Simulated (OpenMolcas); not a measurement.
# NClO (nitrosyl chloride) at CCSD(T)/3-21G

Aim: the energy change on altering one bond length of NClO (nitrosyl chloride) at CCSD(T)/3-21G, from 2 runs. 

Program for the calculation: OpenMolcas 26.06.

2 further runs of the same task are left out: 1 for a known fault of the program, 1 that didn't finish.

**Experimental background.**

Nitrosyl chloride is a bent triatomic molecule in which nitrogen is the central atom, bonded to oxygen and to chlorine. The properties below refer to the gas and are compiled values from reference works.

The Cl–N–O angle is 113.3° in the r0 structure, which is an effective geometry for the ground vibrational level [6]. The rotational constants of that level are A0 = 2.849 cm⁻¹, B0 = 0.191 cm⁻¹ and C0 = 0.179 cm⁻¹ [6]. Since B0 and C0 differ by only 0.012 cm⁻¹ while A0 is some fifteen times larger, the molecule is a near-prolate asymmetric top. Its total dipole moment is 1.9 D [5], and its first ionisation energy is 10.87 ± 0.01 eV [4].

The enthalpy of formation of the gas from the elements is 51.71 kJ/mol at 298.15 K [1]; a second work lists the standard value as 51.7 kJ/mol [3]. For the ideal gas at 0 K it is 12.83 ± 0.2 kcal/mol [2], or about 54 kJ/mol. The difference of about 2 kJ/mol between the two temperatures is in line with the heat contents involved, as the elements together take up slightly more heat on warming than the compound does. Zero-point motion makes the 0 K enthalpy higher, by roughly 0.7 kcal/mol, than the static energy difference between the molecule and its elements.

Sources

[1] a printed reference work, on standard thermodynamic data of inorganic substances
[2] a printed reference work, on enthalpies of formation of small gas molecules
[3] a printed reference work, on standard thermodynamic properties of inorganic substances
[4] a printed reference work, on gas-phase ionization energies and ion thermochemistry of chlorine compounds
[5] a printed reference work, on dielectric and surface properties of inorganic substances
[6] a printed reference work, on rotational constants and geometry of small molecules

This is context; the session makes no direct comparison.

### Step 1. The molecule

The species is NClO (3 atoms), meant as a singlet with charge 0. As SMILES, `O=NCl`. The shape is that of a PBE0-D4/def2-TZVP optimisation.

Bond lengths: O1–N2 1.127 Å, N2–Cl3 1.944 Å. Angles: O1–N2–Cl3 113.9°.

### Step 2. The energy at CCSD(T)/3-21G

Input file job.inp:

```
* ClNO CCSD(T)

&GATEWAY
 BasLib=$CurrDir
 Coord
 3
 angstrom
 O        1.000080      -0.338330       0.513880
 N        0.052050      -0.599550      -0.035840
 Cl      -1.052130       0.937900      -0.478040
 Basis=3-21G
 Group=NoSym

&SEWARD

&SCF
 PrOrbitals=1 1

&RASSCF
 FileOrb=$Project.ScfOrb
 Spin=1
 Nactel=0 0 0
 Inactive=16
 Ras2=0
 OutOrbitals=Canonical
 OrbListing=Nothing

&MOTRA
 JobIph
 Frozen=7

&CCSDT
 CCT
 Triples=2
 Iterations=50
 Extrapolation=5 4
```

The basis set 3-21G is read from a file made from the Basis Set Exchange's data (not shown).

Run with:

```console
$ export MOLCAS_MEM=1860
$ pymolcas job.inp > job.log
```

Standard output, shortened:

```text
--- Start Module: gateway ---
[...]
--- Stop Module: gateway /rc=_RC_ALL_IS_WELL_ ---
[...]
      Basis functions           31
[...]
       Convergence after  12 Iterations
[...]
::    Total SCF energy                               -585.7509547422
[...]
      Total spin, S                                     0.0000000000
[...]
      Number of active orbitals                  0
[...]
      Spin quantum number                      0.0
[...]
      Active orbitals                            0
[...]
      Number of CSFs                             1
[...]
      Number of root(s) required                 1
[...]
      Convergence after  4 iterations
[...]
      Natural orbitals and occupation numbers for root  1
      ************************************************************************************************************************
      *                                                    Final results                                                     *
      ************************************************************************************************************************
[...]
::    RASSCF root number  1 Total energy:   -585.75095474
[...]
      Total electronic charge=   32.000000
      Total            charge=   -0.000000
[...]
      Dipole Moment (debye):
      Origin of the operator (angstrom)=   -0.3089    0.2923   -0.1385
                   X=  1.2000E+00               Y= -1.4653E+00               Z=  5.0268E-01           Total=  1.9595E+00
      Quadrupole Moment (debye*angstrom):
[...]
--- Start Module: motra ---
[...]
      *** WARNING: Default frozen orbitals is overwritten by user input.
      *** Default values:   7
[...]
--- Stop Module: motra /rc=_RC_ALL_IS_WELL_ ---
--- Start Module: ccsdt ---
[...]
      Convergence after                    16  Iterations
      Total energy (diff) :    -586.05956680      -0.00000010
[...]
 METHOD                       : CCSD+T(CCSD)+<T3(1)WT1> = CCSD(T)
[...]
       CCSD     =      -586.0595668031514
[...]
--- Stop Module: ccsdt /rc=_RC_ALL_IS_WELL_ ---
[...]
```

It took 2.7 s on 1 thread of Arm Neoverse V1, shared host; peak memory 0.37 GiB.

### Step 3. The distorted shape at the same level

job.inp, as its differences from that of step 2:

```diff
@@ -7,4 +7,4 @@
  angstrom
- O        1.000080      -0.338330       0.513880
- N        0.052050      -0.599550      -0.035840
+ O        0.889688      -0.184621       0.469670
+ N       -0.058342      -0.445841      -0.080050
  Cl      -1.052130       0.937900      -0.478040
```

The basis set 3-21G is read from a file made from the Basis Set Exchange's data (not shown).

Run with:

```console
$ export MOLCAS_MEM=1860
$ pymolcas job.inp > job.log
```

Standard output, shortened:

```text
--- Start Module: gateway ---
[...]
--- Stop Module: gateway /rc=_RC_ALL_IS_WELL_ ---
[...]
      Basis functions           31
[...]
       Convergence after  12 Iterations
[...]
::    Total SCF energy                               -585.7346604784
[...]
      Total spin, S                                     0.0000000000
[...]
      Number of active orbitals                  0
[...]
      Spin quantum number                      0.0
[...]
      Active orbitals                            0
[...]
      Number of CSFs                             1
[...]
      Number of root(s) required                 1
[...]
      Convergence after  4 iterations
[...]
      Natural orbitals and occupation numbers for root  1
      ************************************************************************************************************************
      *                                                    Final results                                                     *
      ************************************************************************************************************************
[...]
::    RASSCF root number  1 Total energy:   -585.73466048
[...]
      Total electronic charge=   32.000000
      Total            charge=   -0.000000
[...]
      Dipole Moment (debye):
      Origin of the operator (angstrom)=   -0.3598    0.3633   -0.1589
                   X=  2.5651E-01               Y= -4.1146E-01               Z=  9.6887E-02           Total=  4.9445E-01
      Quadrupole Moment (debye*angstrom):
[...]
--- Start Module: motra ---
[...]
      *** WARNING: Default frozen orbitals is overwritten by user input.
      *** Default values:   7
[...]
--- Stop Module: motra /rc=_RC_ALL_IS_WELL_ ---
--- Start Module: ccsdt ---
[...]
      Convergence after                    15  Iterations
      Total energy (diff) :    -586.03187798      -0.00000001
[...]
 METHOD                       : CCSD+T(CCSD)+<T3(1)WT1> = CCSD(T)
[...]
       CCSD     =      -586.0318779829535
[...]
--- Stop Module: ccsdt /rc=_RC_ALL_IS_WELL_ ---
[...]
```

Wall time 2.6 s (1 thread of Arm Neoverse V1, shared host); peak memory 0.37 GiB.

### Step 4. What came out

At CCSD(T)/3-21G, 7 core orbitals frozen:

```
                                                          quantity          value
                                         first shape: total energy  -586.07397 Eh
                   first shape: dipole moment (mean-field density)         1.96 D
                  first shape: HOMO energy (Hartree–Fock orbitals)      -11.65 eV
                  first shape: LUMO energy (Hartree–Fock orbitals)        1.12 eV
                first shape: HOMO–LUMO gap (Hartree–Fock orbitals)       12.78 eV
          first shape: correlation energy (7 core orbitals frozen)     -323.0 mEh
                                       first shape: (T) correction     -14.40 mEh
                                     distorted shape: total energy  -586.04369 Eh
               distorted shape: dipole moment (mean-field density)         0.49 D
              distorted shape: HOMO energy (Hartree–Fock orbitals)      -11.83 eV
              distorted shape: LUMO energy (Hartree–Fock orbitals)        1.85 eV
            distorted shape: HOMO–LUMO gap (Hartree–Fock orbitals)       13.69 eV
      distorted shape: correlation energy (7 core orbitals frozen)     -309.0 mEh
                                   distorted shape: (T) correction     -11.81 mEh
energy change with the N2–Cl3 bond shortened from 1.944 to 1.749 Å       0.824 eV
```

In words: With the N2–Cl3 bond shortened from 1.944 to 1.749 Å the energy rises by 0.82 eV (19.0 kcal/mol). The first shape isn't relaxed at this level, so the change isn't measured from a minimum. Mulliken charges (first shape) of the mean-field density run from -0.23 on O1 to +0.36 on N2; they depend strongly on the basis. The triples (first shape) make up 4.5 % of the correlation energy. Mulliken charges (distorted shape) of the mean-field density run from -0.27 on O1 to +0.18 on N2; they depend strongly on the basis. The triples (distorted shape) make up 3.8 % of the correlation energy.
